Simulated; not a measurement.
**ClH: composite energy at a relaxed geometry from a Python script**

Wanted for ClH: a composite energy at a relaxed geometry. SMILES: Cl.

Program: an electronic-structure code, driven from Python. The levels of theory stand in the script. These are calculated values, not measurements.

## 1. Starting point

Bond lengths: Cl1–H2 1.277 Å.

The script holds or builds the structure itself.

## 2. The code

clh_composite.py reads:

```python
# -*- coding: utf-8 -*-
import itertools

import dft
from ase import Atoms
from ase.data import atomic_numbers, covalent_radii
import numpy as np

atoms = Atoms(['Cl', 'H'], positions=[
    [0.54521, -0.17826, 0.28035],
    [-0.54521, 0.17826, -0.28035],
])
geometry = dft.Crystal.molecule_from_ase(atoms)

base = (
    geometry.calculation()
    .basis(gaussian='def2-SVP')
    .functional('pbe0')
)
symbols = [site.symbol for site in geometry.cartesian_sites]
start = np.array([site.position_ang for site in geometry.cartesian_sites], dtype=float)
rep = base.relax(force_tolerance=0.01).run(threads=1).report
end = np.array(rep['positions_ang'])
radius = [covalent_radii[atomic_numbers[s]] for s in symbols]
span = lambda where, i, j: np.linalg.norm(where[i] - where[j])
bonded = [(i, j) for i, j in itertools.combinations(range(len(symbols)), 2) if min(span(start, i, j), span(end, i, j)) < 1.2 * (radius[i] + radius[j])]
print('pair        before    after (A)')
for i, j in bonded:
    print(f'{symbols[i]}{i}-{symbols[j]}{j}'.ljust(10), f'{span(start, i, j):8.4f} {span(end, i, j):8.4f}')

minimum = dft.Crystal.molecule()
for symbol, place in zip(symbols, end):
    minimum = minimum.atom(symbol, place.tolist())
at_minimum = minimum.calculation()
level = lambda method, basis: at_minimum.basis(gaussian=basis).correlation(method).run(threads=1).report
small, large, cluster = level('mp2', 'cc-pVDZ'), level('mp2', 'cc-pVTZ'), level('ccsd_t', 'cc-pVDZ')
corr = lambda each: (each['free_energy_ev'] - each['reference_energy_ev']) / 27.211386246
mp2_limit = (27 * corr(large) - 8 * corr(small)) / 19
pieces = {'HF / cc-pVTZ': large['reference_energy_ev'] / 27.211386246, 'MP2 correlation, DZ-TZ limit': mp2_limit, 'CCSD(T) - MP2 / cc-pVDZ': corr(cluster) - corr(small)}
for name, value in pieces.items():
    print(f'{name:32s} {value:14.6f} Ha')
print(f'{"sum":32s} {sum(pieces.values()):14.6f} Ha')
print('T1 diagnostic', round(cluster['correlation']['coupled_cluster']['t1_diagnostic'], 4))
```

## 3. The calls as engine input

The engine receives this input (first run):

```yaml
crystal:
  periodic: [false, false, false]
  atoms:
    - { symbol: Cl, position_ang: [0.54521, -0.17826, 0.28035] }
    - { symbol: H, position_ang: [-0.54521, 0.17826, -0.28035] }
basis:
  gaussian:
    orbitals: def2-SVP
hamiltonian:
  xc: pbe0
relax:
  f_tol: 0.01
```

## 4. Launch

Command:

```console
$ python clh_composite.py
```

Without the output at hand: what should come out? Wanted: T1 diagnostic; composite energy.

The runs gave:

| quantity | value |
| --- | --- |
| T1 diagnostic | 0.0046 |
| composite energy | -460.351868 Ha |
| runs compared | 3 |

In words: All 3 runs converged (11 to 17 cycles). A T1 diagnostic under about 0.02 supports a single-reference treatment, as here. The relaxed geometry gives a rotational constant B of 10.421 cm⁻¹ for the commonest isotopes; measured is 10.59 cm⁻¹ (a printed reference work, textbook), a miss of -1.6 %. Run 0: The relaxation took 2 moves; the largest shift is 0.004 Å. The start was already close to the minimum. What to keep in mind:
- The sum leaves out core correlation, relativity, the Hartree-Fock basis error and zero-point energy; a DZ-TZ extrapolation is rough.
- Inner cores stay frozen, so this is valence correlation.
- For Al to Cl the sets with a tight d function, cc-pV(X+d)Z, are usual.

**Sources of the measured values.**

A printed reference work, textbook reports, for the gas of ClH: rotational constant 10.59 cm⁻¹.

Timing: 5 timed runs behind this (inputs of 2 atoms) took 0.08 to 1.7 s of wall time each (median 0.15 s), on one thread of Arm Neoverse V1. The hosts were shared with other jobs. The program was a development build.
